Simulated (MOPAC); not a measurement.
# AM1 run of InCl (SMILES [Cl][In])

What is the vertical ionisation energy of InCl at AM1? 

The results are computed with MOPAC 23.2.5.

2 further runs of the same task are left out: 2 set aside as unsound or not needed.

**Experimental background.**

These values, all taken from reference works, describe free InCl in the gas phase, not solid indium(I) chloride. In the ¹Σ ground state the bond length is 2.4012 Å [4]. Microwave spectroscopy gives Bₑ = 0.1090580 cm⁻¹ for ¹¹⁵In³⁵Cl in the X ¹Σ⁺ state [3], which corresponds to the same bond length. The harmonic wavenumber ωₑ of that state, from electronic band spectra, is 317.4 cm⁻¹ [3], to be compared with a computed harmonic value. In the excited A ³Π₀⁺ state the bond is shorter and stiffer: band spectra give rₑ = 2.333 Å, Bₑ = 0.1155 cm⁻¹ and ωₑ = 340.3 cm⁻¹ [3].

The dissociation energy D₀ of ¹¹⁵In³⁵Cl is given as 428 kJ/mol [1] and, from thermochemical data with spectroscopic evidence, as 4.44 eV [3], which is the same energy in other units. Another compilation gives 435 kJ/mol for the bond strength [2]. The difference of 7 kJ/mol is smaller than the effect of spin-orbit coupling, which lowers the separated atoms, chiefly indium, more than the molecule. A calculation that omits it overestimates the dissociation energy by roughly 20 kJ/mol (0.2 eV), before any other error.

The first ionisation energy is listed as 9.51 eV, a value that its source marks as less certain [6], while photoelectron spectroscopy gives a vertical value of 9.75 eV [3]. The latter is the one to set beside an energy difference computed at the geometry of the neutral molecule. In the ultraviolet, molecular absorption spectrometry uses a wavelength of 267.2 nm [5].

Microwave spectroscopy gives nuclear quadrupole coupling constants e²Qq of −657 MHz at indium and −13.7 MHz at chlorine [7]. A second compilation lists 657.48 MHz for ¹¹⁵In [8], which matches the microwave result in magnitude but not in sign, and is best read as a magnitude. The chlorine coupling is far weaker than in a free chlorine atom, as expected for a strongly ionic bond.

Sources

[1] a printed reference work, on Group 13 diatomic hydrides and halides
[2] a printed reference work, on melting points, boiling points and bond dissociation energies
[3] a printed reference work, on spectroscopic constants of diatomic indium halides
[4] a printed reference work, on bond properties of heteronuclear diatomic molecules
[5] a printed reference work, on molecular absorption spectrometry of diatomic metal halides
[6] a printed reference work, on gas-phase ionization energies and ion thermochemistry of chlorine compounds
[7] a printed reference work, on nuclear quadrupole coupling in group III compounds
[8] a printed reference work, on nuclear quadrupole resonance data for metal compounds

This is context; the session makes no direct comparison.

## Step 1: The molecule

The species is InCl (2 atoms), meant as a singlet with charge 0. As SMILES, `[Cl][In]`. Geometry: optimised at AM1.

Bond lengths: Cl1–In2 2.406 Å.

## Step 2: Vibrational wavenumbers at AM1

input.mop reads:

```
AM1 THERMO(298,398,100) FORCE AUX(PRECISION=6) THREADS=1
InCl, AM1

Cl    -0.000624 +1     0.008902 +1    -0.007723 +1
In     0.001468 +1     0.009240 +1     2.398100 +1
```

Run with:

```
mopac input.mop
```

input.out:

```text
MOPAC v23.2.5
AM1 CALCULATION RESULTS

 *  AM1        - The AM1 Hamiltonian to be used
 *  FORCE      - FORCE CALCULATION SPECIFIED
 *  THREADS=1  - MULTI-THREADING NOT USED
 *  AUX        - OUTPUT AUXILIARY INFORMATION
 *  THERMO     - THERMODYNAMIC QUANTITIES TO BE CALCULATED
AM1 THERMO(298,398,100) FORCE AUX(PRECISION=6) THREADS=1
 InCl, AM1

   ATOM   CHEMICAL          X               Y               Z
  NUMBER   SYMBOL      (ANGSTROMS)     (ANGSTROMS)     (ANGSTROMS)

     1      Cl         -0.00062400  *   0.00890200  *  -0.00772300  *
     2      In          0.00146800  *   0.00924000  *   2.39810000  *

          CARTESIAN COORDINATES

    NO.       ATOM           X           Y           Z

     1        Cl         -0.0006      0.0089     -0.0077
     2        In          0.0015      0.0092      2.3981

           Empirical Formula: Cl In  =     2 atoms

      MOLECULAR POINT GROUP   :   C*v

      RHF CALCULATION, NO. OF DOUBLY OCCUPIED LEVELS = 5

          HEAT OF FORMATION =     -24.687254 KCALS/MOLE

          CARTESIAN COORDINATE DERIVATIVES

   NUMBER  ATOM         X            Y            Z

     1      Cl     -0.007700     0.000000     0.000000
     2      In      0.007700     0.000000     0.000000

 DIPOLE           X         Y         Z       TOTAL
 POINT-CHG.     4.989     0.000     0.000     4.989
 HYBRID        -2.590     0.000     0.000     2.590
 SUM            2.399     0.000     0.000     2.399

          GRADIENT NORM =   0.01089

          MOLECULAR WEIGHT =  150.27

          ROTATIONAL CONSTANTS IN CM(-1)

          A =    0.00000000   B =    0.10751752   C =    0.10751752

           PRINCIPAL MOMENTS OF INERTIA IN UNITS OF 10**(-40)*GRAM-CM**2

          A =        0.0000   B =      260.3553   C =      260.3553

          ORIENTATION OF MOLECULE IN FORCE CALCULATION

    NO.       ATOM         X         Y         Z

     1         Cl      -1.8382    0.0000    0.0000
     2         In       0.5676    0.0000    0.0000

    FIRST DERIVATIVES WILL BE USED IN THE CALCULATION OF SECOND DERIVATIVES

          ESTIMATED TIME TO COMPLETE CALCULATION =        0.09 SECONDS

    FOR POINT-GROUP C*v  THERE ARE  84 UNIQUE SYMMETRY FUNCTIONS.

 STEP:   1 TIME =     0.00 SECS, INTEGRAL =      0.00 TIME LEFT: 172799.99
 STEP:   2 TIME =     0.00 SECS, INTEGRAL =      0.00 TIME LEFT: 172799.99
 STEP:   3 TIME =     0.01 SECS, INTEGRAL =      0.01 TIME LEFT: 172799.98
 STEP:   4 TIME =     0.00 SECS, INTEGRAL =      0.01 TIME LEFT: 172799.98
 STEP:   5 TIME =     0.00 SECS, INTEGRAL =      0.01 TIME LEFT: 172799.98
 STEP:   6 TIME =     0.00 SECS, INTEGRAL =      0.01 TIME LEFT: 172799.98

(To convert to Hartree/Bohr^2, multiply by (10^(-21) x N x a0^2)/(4.184 x 627.51) =  0.0642)

           FORCE MATRIX IN MILLIDYNES/ANGSTROM

                 Cl  1      In  2
 ------------------------------
    Cl    1   1.513150
    In    2   1.513155   1.513159

          HEAT OF FORMATION =     -24.687254 KCALS/MOLE

          ZERO POINT ENERGY       0.440 KCAL/MOL

           NORMAL COORDINATE ANALYSIS (Total motion = 1 Angstrom)

   Root No.       1

                 1 Sig

                 307.9

           1    0.7641
           2   -0.0000
           3   -0.0000
           4   -0.2359
           5   -0.0000
           6    0.0000

           MASS-WEIGHTED COORDINATE ANALYSIS (NORMAL COORDINATES)

   Root No.       1

                 1 Sig

                 307.9

           1    0.8741
           2   -0.0000
           3   -0.0000
           4   -0.4857
           5   -0.0000
           6    0.0000

          DESCRIPTION OF VIBRATIONS

 VIBRATION          1    1Sig        ATOM PAIR     ENERGY CONTRIBUTION    RADIAL
 FREQUENCY           307.91         Cl1 -- In2        +100.0% (100.0%)    100.0%
 TRANSITION DIPOLE   3.6824
 TRAVEL (Ang.)       0.0899
 REDUCED MASS       27.0888
 EFFECTIVE MASS     50.0912
 FORCE CONSTANT      1.5132

      SYMMETRY NUMBER FOR POINT-GROUP C*v =  1

          SYSTEM IS A GROUND STATE

 InCl, AM1

          MOLECULE IS LINEAR

          THERE ARE  1 GENUINE VIBRATIONS IN THIS SYSTEM
          THIS THERMODYNAMICS CALCULATION IS LIMITED TO
          MOLECULES WHICH HAVE NO INTERNAL ROTATIONS

                    CALCULATED THERMODYNAMIC PROPERTIES
                                          *
   TEMP. (K)   PARTITION FUNCTION   H.O.F.    ENTHALPY  HEAT CAPACITY ENTROPY
                                   KCAL/MOL   CAL/MOLE    CAL/K/MOL  CAL/K/MOL

 298.00  VIB.     0.1292D+01                   257.2553     1.6584     1.3727
         ROT.     0.1926D+04                   592.1869     1.9872    17.0172
         INT.     0.2489D+04                   849.4422     3.6456    18.3899
         TRA.     0.1781D+28                  1480.4672     4.9680    40.9298
         TOT.                      -24.687    2329.9094     8.6136    59.3198

 298.00  VIB.     0.1292D+01                   257.2553     1.6584     1.3727
         ROT.     0.1926D+04                   592.1869     1.9872    17.0172
         INT.     0.2489D+04                   849.4422     3.6456    18.3899
         TRA.     0.1781D+28                  1480.4672     4.9680    40.9298
         TOT.                      -24.687    2329.9094     8.6136    59.3198

 398.00  VIB.     0.1489D+01                   430.7520     1.7941     1.8738
         ROT.     0.2573D+04                   790.9073     1.9872    17.5922
         INT.     0.3832D+04                  1221.6593     3.7813    19.4660
         TRA.     0.2749D+28                  1977.2682     4.9680    42.3674
         TOT.                      -23.818    3198.9276     8.7494    61.8334

   *: NOTE: HEATS OF FORMATION ARE RELATIVE TO THE
            ELEMENTS IN THEIR STANDARD STATE AT 298K
              (=  Standard Enthalpy of Formation).

            Hvib:  Zero-point energy is not included.
                   frequencies of less than zero cm-1 are not included.
            Hrot = (3/2)RT
            Htra = (3/2)RT + pV = (5/2)RT

            Heat capacity is Cp, not Cv

           FORCE CONSTANT IN CARTESIAN COORDINATES (Millidynes/A)

    ATOM   CHEMICAL       X               Y               Z
   NUMBER   SYMBOL  FORCE CONSTANT  FORCE CONSTANT  FORCE CONSTANT

      1      Cl        1.513152        0.001909        0.001909
      2      In        1.513152        0.001909        0.001909

 *                    *
 * JOB ENDED NORMALLY *
 *                    *

 TOTAL JOB TIME:             0.02 SECONDS

 == MOPAC DONE ==
```

Wall time 0.04 s (1 thread of Arm Neoverse N1, shared host).

## Step 3: The doublet cation: the energy at AM1

job.mop reads:

```
AM1 1SCF DISP CHARGE=1 UHF THREADS=1 AUX(PRECISION=6)
AM1 energy

Cl    -0.000624 1     0.008902 1    -0.007723 1
In     0.001468 1     0.009240 1     2.398100 1
```

Run with:

```
mopac job.mop
```

job.out:

```text
MOPAC v23.2.5
AM1 CALCULATION RESULTS

 *  AM1        - The AM1 Hamiltonian to be used
 *  UHF        - UNRESTRICTED HARTREE-FOCK CALCULATION
 *
 *
 *
 *                 CHARGE ON SYSTEM = +1
 *
 *
 *
 *  1SCF       - DO 1 SCF AND THEN STOP
 *  THREADS=1  - MULTI-THREADING NOT USED
 *  AUX        - OUTPUT AUXILIARY INFORMATION
 *  DISP       - PRINT DISPERSION AND HYDROGEN BOND ENERGIES
AM1 1SCF DISP CHARGE=1 UHF THREADS=1 AUX(PRECISION=6)
 AM1 energy

   ATOM   CHEMICAL          X               Y               Z
  NUMBER   SYMBOL      (ANGSTROMS)     (ANGSTROMS)     (ANGSTROMS)

     1      Cl         -0.00062400  *   0.00890200  *  -0.00772300  *
     2      In          0.00146800  *   0.00924000  *   2.39810000  *

          CARTESIAN COORDINATES

    NO.       ATOM           X           Y           Z

     1        Cl         -0.0006      0.0089     -0.0077
     2        In          0.0015      0.0092      2.3981

           Empirical Formula: Cl In  =     2 atoms

      MOLECULAR POINT GROUP   :   C*v

          UHF CALCULATION, NO. OF ALPHA ELECTRONS =    5
                           NO. OF BETA  ELECTRONS =    4

 -------------------------------------------------------------------------------
 AM1 1SCF DISP CHARGE=1 UHF THREADS=1 AUX(PRECISION=6)
 AM1 energy

     1SCF WAS SPECIFIED, SO BFGS WAS NOT USED
     SCF FIELD WAS ACHIEVED

                              AM1 CALCULATION

          FINAL HEAT OF FORMATION =        204.46122 KCAL/MOL =     855.46576 KJ/MOL

          TOTAL ENERGY            =      -9679.30908 KCAL/MOL = ELECTRONIC ENERGY + CORE-CORE REPULSION
          ENERGY OF ATOMS         =       9883.77030 KCAL/MOL
                              SUM =        204.46122 KCAL/MOL
          DISPERSION ENERGY       =          0.00000 KCAL/MOL
                              SUM =        204.46122 KCAL/MOL = FINAL HEAT OF FORMATION

          TOTAL ENERGY            =       -419.73457 EV
          ELECTRONIC ENERGY       =       -533.62904 EV
          CORE-CORE REPULSION     =        113.89447 EV
          COSMO AREA              =         90.46 SQUARE ANGSTROMS
          COSMO VOLUME            =         74.90 CUBIC ANGSTROMS

          IONIZATION POTENTIAL    =         17.255467 EV
          ALPHA SOMO LUMO (EV)    =        -17.255 -6.096
          BETA  SOMO LUMO (EV)    =        -17.536 -9.670
          NO. OF ALPHA ELECTRONS  =          5
          NO. OF BETA  ELECTRONS  =          4
          MOLECULAR WEIGHT        =        150.2730         POINT GROUP:  C*v

          MOLECULAR DIMENSIONS (Angstroms)

            Atom       Atom       Distance
           In     2   Cl     1     2.40582
           In     2   Cl     1     0.00000
           Cl     1   In     2     0.00000

          SCF CALCULATIONS        =          1

          WALL-CLOCK TIME         =      0.008 SECONDS
          COMPUTATION TIME        =      0.009 SECONDS

   ATOM   CHEMICAL          X               Y               Z
  NUMBER   SYMBOL      (ANGSTROMS)     (ANGSTROMS)     (ANGSTROMS)

     1      Cl         -0.00062400  *   0.00890200  *  -0.00772300  *
     2      In          0.00146800  *   0.00924000  *   2.39810000  *

                             CARTESIAN COORDINATES

   1   Cl       -0.000624000     0.008902000    -0.007723000
   2   In        0.001468000     0.009240000     2.398100000

           Empirical Formula: Cl In  =     2 atoms

      MOLECULAR POINT GROUP   :   C*v

          ALPHA EIGENVALUES
 -43.39071 -22.11080 -17.98878 -17.98878 -17.25547  -6.09615  -6.09615  -5.97982

           BETA EIGENVALUES
 -41.81440 -20.05933 -17.53604 -17.53604  -9.66967  -5.90349  -5.90349  -4.97829

              NET ATOMIC CHARGES AND DIPOLE CONTRIBUTIONS

  ATOM NO.   TYPE          CHARGE      No. of ELECS.   s-Pop       p-Pop
    1         Cl           0.020600        6.9794     1.97996     4.99944
    2         In           0.979400        2.0206     1.73057     0.29003
 DIPOLE           X         Y         Z       TOTAL
 POINT-CHG.     0.002     0.000     2.488     2.488
 HYBRID         0.001     0.000     0.702     0.702
 SUM            0.003     0.000     3.190     3.190

          ATOMIC ORBITAL ELECTRON POPULATIONS

     Atom    s        px        py        pz
    1 Cl   1.97996   1.94073   1.94073   1.11799
    2 In   1.73057   0.05927   0.05927   0.17148

                    (SZ)    =    0.500000
                    (S**2)  =    0.764399

          ATOMIC ORBITAL SPIN POPULATIONS

    Atom   Total    s     px     py     pz
         Atomic
    1 Cl  0.6770 -0.001  0.002  0.002  0.674
    2 In  0.3230  0.246 -0.002 -0.002  0.082

 *                    *
 * JOB ENDED NORMALLY *
 *                    *

 TOTAL JOB TIME:             0.01 SECONDS

 == MOPAC DONE ==
```

Run time: 0.04 s. Hardware: 1 thread of Arm Neoverse N1, shared host.

## Step 4: What came out

Level: AM1.

| quantity | value |
| --- | --- |
| run 2, AM1: heat of formation | -24.7 kcal/mol |
| run 2, AM1: harmonic wavenumber | 308 cm⁻¹ |
| run 2, AM1: zero-point energy | 1.8 kJ/mol |
| doublet cation: total energy | -15.42496 Eh |
| doublet cation: HOMO energy (over α and β) | -17.25 eV |
| doublet cation: LUMO energy (over α and β) | -9.67 eV |
| doublet cation: heat of formation | 204.5 kcal/mol |
| doublet cation: ⟨S²⟩ | 0.764 |
| vertical ionisation energy (to the doublet cation) | 9.937 eV |

In words: Removing an electron at fixed nuclei costs 9.94 eV (959 kJ/mol). The one mode (run 2, AM1) is real, so the shape is a minimum at this level.
